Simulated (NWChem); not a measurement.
# BP86/pcseg-0 run of CS (carbon monosulfide)

What is the vertical ionisation energy of CS (carbon monosulfide) at BP86/pcseg-0? 

Program for the calculation: NWChem 7.3.0.

2 further runs of the same task are left out: 2 set aside as unsound or not needed.

**What is known from experiment.**

Carbon monosulfide is a diatomic molecule, described here in the gas phase. The values are compiled ones from reference works.

The equilibrium distance between carbon and sulfur is given as 1.53 Å [5], and a second compilation puts the bond length at 1.5349 Å [7], which rounds to the same figure. The rotational constant of the vibrational ground state, B₀, is 0.817085 cm⁻¹ [9]. Zero-point vibration makes B₀ smaller, by roughly 0.4 %, than the constant Bₑ that follows from a calculated equilibrium bond length.

The electric dipole moment is listed as 1.958 D [4] and as 1.98 D [5], a difference of about 0.02 D.

For the first ionisation energy, one compilation gives 11.33 ± 0.01 eV [1] and another 11.71 eV [2]. The higher figure is an old one and lies well above the usual value of about 11.3 eV, so the lower is to be preferred. Electron spectroscopy gives a vertical ionisation energy of 11.4 eV for the outermost valence shell [3]; this refers to ionisation at the geometry of the neutral molecule, and is to be compared with a calculation in which the ion is not allowed to relax. The electron affinity is small, at 0.21 eV [6] or 0.20 eV [2].

The energy needed to break the molecule into its atoms is listed as 173.6 ± 3.5 kcal/mol [7], an old value; more recent work places it slightly lower. The proton affinity, which measures the energy released when the gaseous molecule takes up a proton, is 791.5 kJ/mol [8].

Sources

[1] a printed reference work, on ionization potentials of gas-phase molecules
[2] a printed reference work, on absolute electronegativity and hardness of atoms and ligands
[3] a printed reference work, on molecular photoionization in astrophysics and aeronomy
[4] a printed reference work, on electric dipole moments of small molecules
[5] a printed reference work, on bond lengths and dipole moments of small molecules
[6] a printed reference work, on molecular dipole moments, polarizabilities and electron affinities
[7] a printed reference work, on bond lengths and energies of heteronuclear diatomics
[8] a printed reference work, on gas-phase proton affinities of small molecules
[9] a printed reference work, on infrared, rotational and Raman spectroscopy of small molecules

This is context; the session makes no direct comparison.

## (1) The molecule

CS has 2 atoms, charge 0, and is taken as a singlet. As SMILES, `[C-]#[S+]`. Geometry: the measured bond length.

Bond lengths: C1–S2 1.535 Å.

## (2) A single-point energy at BP86/pcseg-0

Contents of cs.nw:

```
echo
start cs
memory stack 880 mb heap 220 mb global 1100 mb
geometry noautosym nocenter noautoz
C      0.000000     0.000000     0.000000
S      0.000000     0.000000     1.534941
end
basis spherical bse
* library pcseg-0
end
dft
xc becke88 perdew86
grid fine
convergence energy 1e-08
iterations 100
mulliken
print low
end
task dft
```

Run with:

```bash
$ nwchem cs.nw > cs.out
```

What it wrote:

```text
[...]
 d= 0,ls=0.0,diis     1   -435.6296889278 -4.69D+02  5.66D-02  3.28D-01     0.3
[...]
 d= 0,ls=0.0,diis    10   -435.6707898778 -2.06D-11  2.83D-08  1.86D-13     1.4
         Total DFT energy =     -435.670789877759
      One electron energy =     -664.637283178124
           Coulomb energy =      226.820411429333
    Exchange-Corr. energy =      -30.950314605426
 Nuclear repulsion energy =       33.096396476458
[...]
      Total Density - Mulliken Population Analysis
     ---------------------------------------------
    Atom       Charge   Shell Charges
 -----------   ------   -------------------------------------------------------
    1 C    6     6.30   1.99  1.04  1.04  1.11  1.13
    2 S   16    15.70   2.00  2.00  1.19  0.71  5.86  1.68  2.25
[...]
```

It took 2 s on 1 thread of Intel Xeon Platinum 8488C (Sapphire Rapids), shared host; peak memory 0.11 GiB.

## (3) The doublet cation, same level

Contents of work.nw:

```
start work
title "CS BP86"
memory total 2200 mb
charge 1

geometry units angstrom noautosym nocenter noautoz
  C        0.000000       0.000000       0.000000
  S        0.000000       0.000000       1.534941
end

basis spherical bse
  * library pcseg-0
end

dft
  xc becke88 perdew86
  mult 2
  grid fine
  convergence energy 1e-08
  iterations 100
  mulliken
  print low
end

task dft energy
```

Run with:

```bash
$ nwchem work.nw > work.out
```

What it wrote:

```text
[...]
 d= 0,ls=0.0,diis     1   -434.8824421218 -4.68D+02  9.11D-02  7.66D-01     0.3
[...]
 d= 0,ls=0.0,diis    12   -435.2396660893 -9.15D-10  2.38D-07  3.95D-11     1.5
[...]
         Total DFT energy =     -435.239666089340
      One electron energy =     -656.986030684333
           Coulomb energy =      219.253286384778
    Exchange-Corr. energy =      -30.603318266243
 Nuclear repulsion energy =       33.096396476458
[...]
      Total Density - Mulliken Population Analysis
     ---------------------------------------------
    Atom       Charge   Shell Charges
 -----------   ------   -------------------------------------------------------
    1 C    6     5.83   1.98  1.03  0.53  1.15  1.13
    2 S   16    15.17   2.00  2.00  1.31  0.60  5.86  1.61  1.81
[...]
      <S2> =      0.7777 (Exact =     0.7500)
[...]
```

It took 2.1 s on 1 thread of Intel Xeon Platinum 8488C (Sapphire Rapids), shared host; peak memory 0.11 GiB.

## (4) Results

At BP86/pcseg-0:

```
                                          quantity          value
                          singlet CS: total energy  -435.67079 Eh
                      doublet cation: total energy  -435.23967 Eh
                              doublet cation: ⟨S²⟩          0.778
vertical ionisation energy (to the doublet cation)      11.731 eV
```

Removing an electron at fixed nuclei costs 11.73 eV (271 kcal/mol).
